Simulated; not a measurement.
# PO (Phosphorus monoxide): levels of theory compared

Wanted: a comparison of 6 runs (U-r2SCAN/STO-3G, U-r2SCAN0/STO-3G, U-wB97M-V/STO-3G, UHSE06/STO-3G, UPBE/STO-3G, UCCSDT/STO-3G) of PO (Phosphorus monoxide). 

Program for the calculation: unnamed code.

36 further runs of the same task are left out: 5 that didn't finish, 31 set aside as unsound or not needed.

**Experimental background.**

Q: How long is the bond?
A: Ultraviolet spectroscopy gives an equilibrium length $r_e = 1.4759$ Å [6]. An older compiled distance is $147.4$ pm [5]. Another old value, $1.449$ Å [4], is too short: it disagrees with the rotational constant below, whereas $1.4759$ Å fits it.

Q: What is the rotational constant?
A: For $^{31}\mathrm{P}^{16}\mathrm{O}$ in its $X\,^2\Pi$ ground state, the compiled $B_e$ is $0.7337$ cm$^{-1}$ [1].

Q: How far is the ground state split?
A: The two components of $X\,^2\Pi$ lie $223.8$ cm$^{-1}$ apart, an old value read from the heads of electronic bands [8].

Q: How strongly does PO bind an electron?
A: Compiled electron affinities of the neutral radical are $1.092$ eV [3] and $1.11$ eV [2], the latter being the older value. Spin-orbit coupling lowers neutral PO by half the doublet splitting, so a calculation without it overestimates the affinity by roughly $0.01$ eV on this account.

Q: How strong is the bond?
A: The compiled bond energy is $141$ kcal/mol [7]. Zero-point vibration takes up roughly $2$ kcal/mol of the well depth, so a static calculation should give a larger figure than a dissociation energy counted from the lowest vibrational level.

Sources

[1] a printed reference work, on spectroscopic constants of diatomic molecules
[2] a printed reference work, on molecular dipole moments, polarizabilities and electron affinities
[3] a printed reference work, on electron affinities of atoms and small molecules
[4] a printed reference work, on dissociation energies and lengths of chemical bonds
[5] a printed reference work, on bond energies and lengths of gaseous monoxides
[6] a printed reference work, on gas-phase molecular structures of inorganic molecules
[7] a printed reference work, on lone pairs, electronegativity and diatomic bond energies
[8] a printed reference work, on spectroscopic constants of diatomic molecules

The runs below aren't set against these values.

## 1. Starting point

The species is PO (2 atoms), meant as a doublet with charge 0. SMILES: `O=[P]`. The P2–O1 distance was set to 2.211 Å, away from the relaxed value.

Bond lengths: O1–P2 2.211 Å.

## 2. A single-point energy at U-r2SCAN/STO-3G (run 1)

The input, run.yaml:

```yaml
crystal:
  periodic: [false, false, false]
  atoms:
    - symbol: O
      position_ang: [0.000000, -0.000000, -0.746460]
    - symbol: P
      position_ang: [-0.000000, 0.000000, 1.464540]
basis:
  gaussian: {orbitals: STO-3G}
magnetization: {spin_polarized: true, initial_magnetization: 1}
hamiltonian: {xc: r2scan}
accuracy: high
```

Run with:

```
$ dft run run.yaml --threads 1 --pin off --max-ram 3480MiB --events-out events.jsonl --progress --plain --runs-dir runs
```

Standard output:

```text
Warning: RAYON_NUM_THREADS=1 ignored (pool sized by the plan → 1); use --threads N
Functional definition: r2SCAN
  name "r2SCAN"
  parameter k0 = 0.174
  parameter k1 = 0.065
  parameter a1 = 4.9479
  exchange = r2scan_x(k0 = k0, k1 = k1, a1 = a1)
  correlation = r2scan_c
217 factors; integrals over basis functions are off by at most 2.4e-8 eV
mean field evaluation 1: about -11176.3300 eV, gradient 3.8e1 eV
mean field evaluation 2: about -11087.0623 eV, gradient 3.3e1 eV
mean field evaluation 4: about -11154.3108 eV, gradient 2.7e1 eV
mean field evaluation 8: about -11194.3098 eV, gradient 3.7e-1 eV
mean field evaluation 16: about -11195.6032 eV, gradient 1.5e-8 eV
mean field evaluation 32: about -11194.9922 eV, gradient 2.2e-2 eV
mean field -11195.60316685 eV, -411.4308277294 hartree, gradient 7.0e-8 eV, S^2 1.838695; 3 other end points of the search recorded, 0 dependent functions left out
reference -11195.60316722 eV, -411.4308277431 hartree; 12, 11 occupied and 2, 3 virtual orbitals, 217 factors
Total energy: -11195.60316722 eV, -411.4308277431 hartree
```

Wall time 2.6 s (1 thread of Intel Xeon Platinum 8488C (Sapphire Rapids), shared host); peak memory 0.18 GiB.

## 3. The energy at U-r2SCAN0/STO-3G (run 2)

The input, in.yaml:

```yaml
crystal:
  periodic: [false, false, false]
  atoms:
    - {symbol: O, position_ang: [0.000000, -0.000000, -0.746460]}
    - {symbol: P, position_ang: [-0.000000, 0.000000, 1.464540]}
basis:
  gaussian: {orbitals: STO-3G}
magnetization: {spin_polarized: true, initial_magnetization: 1}
accuracy: high
hamiltonian: {xc: {name: r2SCAN0}}
```

Run with:

```
$ dft run in.yaml --threads 1 --pin off --max-ram 3480MiB --events-out events.jsonl --progress --plain --runs-dir runs
```

Standard output:

```text
Warning: RAYON_NUM_THREADS=1 ignored (pool sized by the plan → 1); use --threads N
Functional definition: r2SCAN0
  name "r2SCAN0"
  parameter a = 0.25
[... 3 set-up lines as earlier in the session ...]
  exchange = (1 - a)*r2scan_x(k0 = k0, k1 = k1, a1 = a1) + a*exact_x
[... 1 set-up line as earlier in the session ...]
217 factors; integrals over basis functions are off by at most 2.4e-8 eV
mean field evaluation 1: about -11175.1747 eV, gradient 3.7e1 eV
mean field evaluation 2: about -11090.1296 eV, gradient 3.8e1 eV
mean field evaluation 4: about -11156.5054 eV, gradient 2.9e1 eV
mean field evaluation 8: about -11194.4350 eV, gradient 3.8e0 eV
mean field evaluation 16: about -11194.8359 eV, gradient 7.7e-6 eV
mean field evaluation 32: about -11195.6777 eV, gradient 1.8e-6 eV
mean field evaluation 64: about -11194.8359 eV, gradient 2.4e-7 eV
mean field -11195.67767589 eV, -411.4335658860 hartree, gradient 4.1e-9 eV, S^2 2.049392; 6 other end points of the search recorded, 0 dependent functions left out
reference -11195.67767618 eV, -411.4335658966 hartree; 12, 11 occupied and 2, 3 virtual orbitals, 217 factors
Total energy: -11195.67767618 eV, -411.4335658966 hartree
```

Wall time 6 s (1 thread of Intel Xeon Platinum 8488C (Sapphire Rapids), shared host); peak memory 0.18 GiB.

Run 3 isn't shown in full; the table further down has it.

## 4. The energy at UHSE06/STO-3G (run 4)

The input, run.yaml:

```yaml
crystal:
  periodic: [false, false, false]
  atoms:
    - symbol: O
      position_ang: [0.000000, -0.000000, -0.746460]
    - symbol: P
      position_ang: [-0.000000, 0.000000, 1.464540]
basis:
  gaussian:
    orbitals: STO-3G
magnetization:
  spin_polarized: true
  initial_magnetization: 1
hamiltonian:
  xc: {name: HSE06}
accuracy: high
```

Run with:

```
$ dft run run.yaml --threads 1 --pin off --max-ram 3480MiB --events-out events.jsonl --progress --plain --runs-dir runs
```

Standard output:

```text
Warning: RAYON_NUM_THREADS=1 ignored (pool sized by the plan → 1); use --threads N
Functional definition: HSE06
  name "HSE06"
[... 1 set-up line as earlier in the session ...]
  parameter omega = 0.11/bohr
  exchange = pbe_x - a*pbe_x_sr(omega) + a*exact_x_sr(omega)
  correlation = pbe_c
217 factors; integrals over basis functions are off by at most 2.4e-8 eV
45 factors; integrals over basis functions are off by at most 1.2e-9 eV
mean field evaluation 1: about -11171.5049 eV, gradient 3.7e1 eV
mean field evaluation 2: about -11084.4478 eV, gradient 3.5e1 eV
mean field evaluation 4: about -11150.4259 eV, gradient 2.8e1 eV
mean field evaluation 8: about -11189.6448 eV, gradient 2.7e0 eV
mean field evaluation 16: about -11190.5250 eV, gradient 6.1e-8 eV
mean field evaluation 32: about -11191.1774 eV, gradient 8.9e-6 eV
mean field -11191.17737555 eV, -411.2681828989 hartree, gradient 8.7e-8 eV, S^2 1.940646; 3 other end points of the search recorded, 0 dependent functions left out
reference -11191.17737666 eV, -411.2681829397 hartree; 12, 11 occupied and 2, 3 virtual orbitals, 217 factors
Total energy: -11191.17737666 eV, -411.2681829397 hartree
```

Run time: 1.7 s. Hardware: 1 thread of Intel Xeon Platinum 8488C (Sapphire Rapids), shared host; peak memory 0.12 GiB.

Run 5 isn't shown in full; the table further down has it.

## 5. The energy at UCCSDT/STO-3G (run 6)

The input, molecule.yaml:

```yaml
crystal:
  periodic: [false, false, false]
  atoms:
    - {symbol: O, position_ang: [0.000000, -0.000000, -0.746460]}
    - {symbol: P, position_ang: [-0.000000, 0.000000, 1.464540]}
basis:
  gaussian:
    orbitals: STO-3G
magnetization:
  spin_polarized: true
  initial_magnetization: 1
correlation:
  method: ccsdt
  frozen_orbitals: {O: 1, P: 5}
accuracy: high
scf:
  omitted_lower_state_checks: [cluster_reference, increment]
```

Run with:

```
$ dft run molecule.yaml --threads 1 --pin off --max-ram 3480MiB --events-out events.jsonl --progress --plain --runs-dir runs
```

Standard output:

```text
Warning: RAYON_NUM_THREADS=1 ignored (pool sized by the plan → 1); use --threads N
[... 16 lines left out ...]
6 core orbitals not correlated: weight in the atoms' cores, before any rotation towards them, 1.000 or more for the frozen orbitals, at most 0.000 for the correlated occupied ones
[... 70 lines left out ...]
Total energy: -11175.87676548 eV, -410.7058958499 hartree
Checks for a lower state left out: cluster_reference, increment
```

It took 0.99 s on 1 thread of Intel Xeon Platinum 8488C (Sapphire Rapids), shared host.

## 6. Overview of the runs

| run | level | frozen core orbitals | energy (Eh) | ⟨S²⟩ | wall time |
| --- | --- | --- | --- | --- | --- |
| 1 | U-r2SCAN/STO-3G | – | -411.430828 | 1.839 | 2.6 s |
| 2 | U-r2SCAN0/STO-3G | – | -411.433566 | 2.049 | 6 s |
| 3 | U-wB97M-V/STO-3G | – | -411.490387 | 1.967 | 11 s |
| 4 | UHSE06/STO-3G | – | -411.268183 | 1.941 | 1.7 s |
| 5 | UPBE/STO-3G | – | -411.220277 | 1.651 | 2.1 s |
| 6 | UCCSDT/STO-3G | 6 | -410.705896 | 2.468 | 0.99 s |

## 7. What came out

| quantity | value |
| --- | --- |
| run 6: total energy | -410.70590 Eh |
| run 6: correlation energy (6 core orbitals frozen) | -25.8 mEh |
| run 6: ⟨S²⟩ of the reference determinant | 2.468 |
| run 6: T1 diagnostic | 0.058 |

Totals of different functionals can't be ranked against each other. In runs 1, 2, 3, 4, 5, 6 the basis is minimal, so the values are rough. Spin contamination of the reference: run 6 ⟨S²⟩ = 2.47, run 2 ⟨S²⟩ = 2.05, run 3 ⟨S²⟩ = 1.97, run 4 ⟨S²⟩ = 1.94, run 1 ⟨S²⟩ = 1.84, run 5 ⟨S²⟩ = 1.65. Where it is this large, the reference is a mixture of spin states, and values that rest on it are in doubt. All runs together took 25 s, the longest 11 s.
